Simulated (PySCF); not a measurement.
**TPSS/cc-pVDZ run of AsF3 (arsenic trifluoride)**

What is the vertical singlet–triplet gap of AsF3 (arsenic trifluoride) at TPSS/cc-pVDZ? Input form: a Python script.

Program for the calculation: PySCF 2.14.0.

2 further runs of the same task are left out: 2 set aside as unsound or not needed. Runs told in other sessions of the task aren't counted.

**Experimental background.**

Arsenic trifluoride is a pyramidal molecule of C₃ᵥ symmetry. The values below are for the gas and are taken from reference works.

The As–F bond length is given as 1.706 Å [8], as 1.710 Å from electron diffraction and microwave work [7], and, in an older value, as 1.712 ± 0.005 Å [9]. The F–As–F angle is given as 95.8° [5], 95.9°, again from electron diffraction and microwave work [7], and 96.2° [6]. These values span 0.006 Å and 0.4°. A rotational constant of 0.1961011 cm⁻¹ is listed [10]; its size matches B, for rotation about an axis perpendicular to the threefold axis. Arsenic and fluorine each have a single stable isotope, so it refers to one isotopologue.

The vibrational frequencies are 738.5 cm⁻¹ for the symmetric stretch ν₁ (A₁), 336.8 cm⁻¹ for the symmetric bend ν₂ (A₁), 698.8 cm⁻¹ for the degenerate stretch ν₃ (E) and 262.0 cm⁻¹ for the degenerate bend ν₄ (E) [4]. Anharmonicity places observed stretching fundamentals below the harmonic frequencies, here by roughly 1%, which is far more than the last quoted digit.

The electric dipole moment is 2.59 ± 0.05 D [3]. In the ultraviolet photoelectron spectrum the first band, assigned to ionisation from an a₁ orbital, has a vertical energy of 13.00 eV [11].

The enthalpy of formation of the gas from the elements is −187.80 kcal/mol at 298 K and −186.82 kcal/mol at 0 K [2]. An older compilation gives −218.3 kcal/mol at 25 °C [1]; this is about 30 kcal/mol more negative than the usual value, near −188 kcal/mol, and is doubtful. Zero-point energy is greater in the molecule than in the elements from which it forms, so a static reaction energy should be more negative than the 0 K enthalpy, by roughly 2 kcal/mol.

Sources

[1] a printed reference work, on standard heats of formation of inorganic compounds
[2] a printed reference work, on standard thermochemical data for arsenic and barium compounds
[3] a printed reference work, on gas-phase electric dipole moments of inorganic molecules
[4] a printed reference work, on vibrational frequencies of pyramidal inorganic molecules and ions
[5] a printed reference work, on bond angles and electron pair repulsion in molecules
[6] a printed reference work, on shapes of AB3 molecules and bond angles
[7] a printed reference work, on gas-phase structures of small inorganic molecules
[8] a printed reference work, on bond lengths and angles of gas-phase molecules
[9] a printed reference work, on bonding and structure of organoarsenic and organoantimony compounds
[10] a printed reference work, on rotational constants and geometries of four-atomic molecules
[11] a printed reference work, on ultraviolet photoelectron ionization energies of small molecules

The runs below aren't set against these values.

**1. Starting point**

The species is AsF3 (4 atoms), meant as a singlet with charge 0. SMILES: `F[As](F)F`. Geometry: a GFN2-xTB relaxation, a rough one for these elements and not checked as a minimum.

Bond lengths: F1–As2 1.720 Å, As2–F3 1.720 Å, As2–F4 1.720 Å. Angles: F1–As2–F3 92.9°, F1–As2–F4 92.8°, F3–As2–F4 92.8°.

**2. A single-point energy at TPSS/cc-pVDZ**

run.py reads:

```python
from pyscf import gto, dft

system = gto.M(
    atom='''
F       -0.422490       0.400770       1.336680
As      -0.493240      -0.488210      -0.134190
F        1.191490      -0.833320      -0.106760
F       -0.275770       0.920760      -1.095730
''',
    verbose=3,
    basis='cc-pvdz',
    charge=0,
    max_memory=1860,
)

mf = dft.RKS(system, xc='tpss')
mf.conv_tol = 1e-10
mf.grids.level = 5
mf.kernel()
if not mf.converged:
    mf = mf.newton().run(mf.mo_coeff, mf.mo_occ)

energy = mf.e_tot
print('Final energy', energy)
```

Run with:

```bash
$ OMP_NUM_THREADS=1 python run.py
```

Log:

```text
converged SCF energy = -2535.42658001489
Final energy -2535.4265800148905
```

Run time: 17 s. Hardware: 1 thread of Arm Neoverse V2, shared host; peak memory 0.37 GiB.

**3. The triplet**

job.py reads:

```python
from pyscf import gto, dft

molecule = gto.Mole()
molecule.atom = 'F -0.422490 0.400770 1.336680; As -0.493240 -0.488210 -0.134190; F 1.191490 -0.833320 -0.106760; F -0.275770 0.920760 -1.095730'
molecule.max_memory = 1860
molecule.basis = 'cc-pvdz'
molecule.spin = 2
molecule.verbose = 3
molecule.build()

myscf = dft.UKS(molecule)
myscf.xc = 'tpss'
myscf.grids.level = 5
myscf.conv_tol = 1e-10
myscf.kernel()
if not myscf.converged:
    myscf = myscf.newton().run(myscf.mo_coeff, myscf.mo_occ)

etot = myscf.e_tot
print('E = %.10f Eh' % etot)
```

Run with:

```bash
$ OMP_NUM_THREADS=1 python job.py
```

Log:

```text
WARN: HOMO -0.0701551491747792 >= LUMO -0.344778351448839

WARN: HOMO -0.101248202625199 >= LUMO -0.20035320484909

WARN: HOMO -0.085975392137696 >= LUMO -0.280527486478888

WARN: HOMO -0.0984628746320251 >= LUMO -0.286238264883261

WARN: HOMO -0.0984183049637073 >= LUMO -0.286555705125416

WARN: HOMO -0.0947973367693806 >= LUMO -0.283678831287047

WARN: HOMO -0.0940421168589736 >= LUMO -0.282955510025979

WARN: HOMO -0.0943557180066872 >= LUMO -0.282815032951022

WARN: HOMO -0.0943757401700713 >= LUMO -0.282797709490556

WARN: HOMO -0.0943913137325945 >= LUMO -0.282815559436964

WARN: HOMO -0.0943585349150076 >= LUMO -0.282786049016653

WARN: HOMO -0.094386942956695 >= LUMO -0.282808569667144

WARN: HOMO -0.0943915188247675 >= LUMO -0.282813449273253

WARN: HOMO -0.0943869648044191 >= LUMO -0.282810001248427

WARN: HOMO -0.0943865347986139 >= LUMO -0.282809342904069

WARN: HOMO -0.0943873556075889 >= LUMO -0.282810000980375

converged SCF energy = -2535.20804404147  <S^2> = 2.0033924  2S+1 = 3.0022607
E = -2535.2080440415 Eh
```

It took 49 s on 1 thread of Arm Neoverse V2, shared host; peak memory 0.41 GiB.

**4. Outcome**

At TPSS/cc-pVDZ:

| quantity | value |
| --- | --- |
| singlet: total energy | -2535.42658 Eh |
| singlet: dipole moment | 2.58 D |
| singlet: HOMO energy | -8.32 eV |
| singlet: LUMO energy | -1.60 eV |
| singlet: HOMO–LUMO gap | 6.72 eV |
| triplet: total energy | -2535.20804 Eh |
| triplet: dipole moment | 2.07 D |
| triplet: HOMO energy (highest over α and β) | -2.57 eV |
| triplet: ⟨S²⟩ | 2.003 |
| vertical energy of the triplet above the singlet | 5.947 eV |

In words: At this shape the triplet lies 5.95 eV (574 kJ/mol) above the singlet. Mulliken charges (singlet) run from -0.32 on F1 to +0.96 on As2; they depend strongly on the basis.
